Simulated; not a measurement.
# CS: composite energy at a relaxed geometry from a Python script

Aim: a composite energy at a relaxed geometry, for CS, run from a script. SMILES: [C-]#[S+].

Computed with an electronic-structure code, driven from Python. The levels of theory stand in the script.

### 1 Starting point

Bond lengths: C1–S2 1.798 Å.

The script reads cs.xyz:

```xyz
2

C     0.89920    0.00000    0.00000
S    -0.89920    0.00000    0.00000
```

### 2 The script

Contents of cs.py:

```python
'''A composite energy for CS: DFT geometry, MP2 basis limit, coupled-cluster correction.'''

import dft
import numpy as np

geometry = dft.Crystal.molecule_from_extxyz('cs.xyz')

job = geometry.calculation()
job = job.basis(gaussian='def2-SVP').functional('b3lyp')
symbols = [site.symbol for site in geometry.cartesian_sites]
start = np.array([site.position_ang for site in geometry.cartesian_sites], dtype=float)
data = job.relax(force_tolerance=0.01, max_steps=100).run(threads=1, backend='cpu').report
end = np.array(data['positions_ang'])
print('final positions (A) and the move of each atom')
for symbol, xyz, old in zip(symbols, end, start):
    print(f'{symbol:2s} {xyz[0]:10.5f} {xyz[1]:10.5f} {xyz[2]:10.5f}   {np.linalg.norm(xyz - old):7.4f}')

minimum = dft.Crystal.molecule()
for symbol, place in zip(symbols, end):
    minimum = minimum.atom(symbol, place.tolist())
at_minimum = minimum.calculation()
# MP2 extrapolated to the basis limit, plus the small-basis difference CCSD(T) - MP2
level = lambda method, basis: at_minimum.basis(gaussian=basis).correlation(method).run(threads=1, backend='cpu').report
small, large, cluster = level('mp2', 'cc-pVDZ'), level('mp2', 'cc-pVTZ'), level('ccsd_t', 'cc-pVDZ')
corr = lambda each: (each['free_energy_ev'] - each['reference_energy_ev']) / 27.211386246
mp2_limit = (27 * corr(large) - 8 * corr(small)) / 19
pieces = {'HF / cc-pVTZ': large['reference_energy_ev'] / 27.211386246, 'MP2 correlation, DZ-TZ limit': mp2_limit, 'CCSD(T) - MP2 / cc-pVDZ': corr(cluster) - corr(small)}
for name, value in pieces.items():
    print(f'{name:32s} {value:14.6f} Ha')
print(f'{"sum":32s} {sum(pieces.values()):14.6f} Ha')
print('T1 diagnostic', round(cluster['correlation']['coupled_cluster']['t1_diagnostic'], 4))
```

### 3 Launch

Launch:

```
$ python cs.py
```

Q: Predict the main results. Wanted: T1 diagnostic; composite energy.

**Answer**, as computed:

```
        quantity           value
   T1 diagnostic          0.0256
composite energy  -435.711958 Ha
   runs compared               3
```

All 3 runs converged, in 12 to 18 cycles. A T1 diagnostic under about 0.02 supports a single-reference treatment; this one lies above (open shells tolerate somewhat more). The relaxed geometry gives a rotational constant B of 0.81577 cm⁻¹ for the commonest isotopes; measured is 0.817085 cm⁻¹ (a printed reference work, textbook), a miss of -0.2 %. Run 0: After 5 moves the largest shift is 0.130 Å. Notes:
- The sum leaves out core correlation, relativity, the Hartree-Fock basis error and zero-point energy; a DZ-TZ extrapolation is rough.
- b3lyp holds the VWN-RPA fit, as in Gaussian; the form of ORCA and Turbomole is b3lyp5.
- Inner cores stay frozen, so this is valence correlation.
- For Al to Cl the sets with a tight d function, cc-pV(X+d)Z, are usual.
- An extrapolation from small basis sets is rough.

**Sources of the measured values.**

Carbon monosulfide is a diatomic molecule, described here in the gas phase. The values are compiled ones from reference works.

The equilibrium distance between carbon and sulfur is given as 1.53 Å [5], and a second compilation puts the bond length at 1.5349 Å [7], which rounds to the same figure. The rotational constant of the vibrational ground state, B₀, is 0.817085 cm⁻¹ [9]. Zero-point vibration makes B₀ smaller, by roughly 0.4 %, than the constant Bₑ that follows from a calculated equilibrium bond length.

The electric dipole moment is listed as 1.958 D [4] and as 1.98 D [5], a difference of about 0.02 D.

For the first ionisation energy, one compilation gives 11.33 ± 0.01 eV [1] and another 11.71 eV [2]. The higher figure is an old one and lies well above the usual value of about 11.3 eV, so the lower is to be preferred. Electron spectroscopy gives a vertical ionisation energy of 11.4 eV for the outermost valence shell [3]; this refers to ionisation at the geometry of the neutral molecule, and is to be compared with a calculation in which the ion is not allowed to relax. The electron affinity is small, at 0.21 eV [6] or 0.20 eV [2].

The energy needed to break the molecule into its atoms is listed as 173.6 ± 3.5 kcal/mol [7], an old value; more recent work places it slightly lower. The proton affinity, which measures the energy released when the gaseous molecule takes up a proton, is 791.5 kJ/mol [8].

Sources

[1] a printed reference work, on ionization potentials of gas-phase molecules
[2] a printed reference work, on absolute electronegativity and hardness of atoms and ligands
[3] a printed reference work, on molecular photoionization in astrophysics and aeronomy
[4] a printed reference work, on electric dipole moments of small molecules
[5] a printed reference work, on bond lengths and dipole moments of small molecules
[6] a printed reference work, on molecular dipole moments, polarizabilities and electron affinities
[7] a printed reference work, on bond lengths and energies of heteronuclear diatomics
[8] a printed reference work, on gas-phase proton affinities of small molecules
[9] a printed reference work, on infrared, rotational and Raman spectroscopy of small molecules

A printed reference work, textbook reports, for the gas of CS: rotational constant 0.817085 cm⁻¹.

Cost: 5 timed runs behind this (inputs of 2 atoms) took 0.1 to 2.5 s of wall time each (median 0.18 s), on one thread of AMD EPYC 9R14 (Zen 4). The hosts were shared, and the program was a development build.
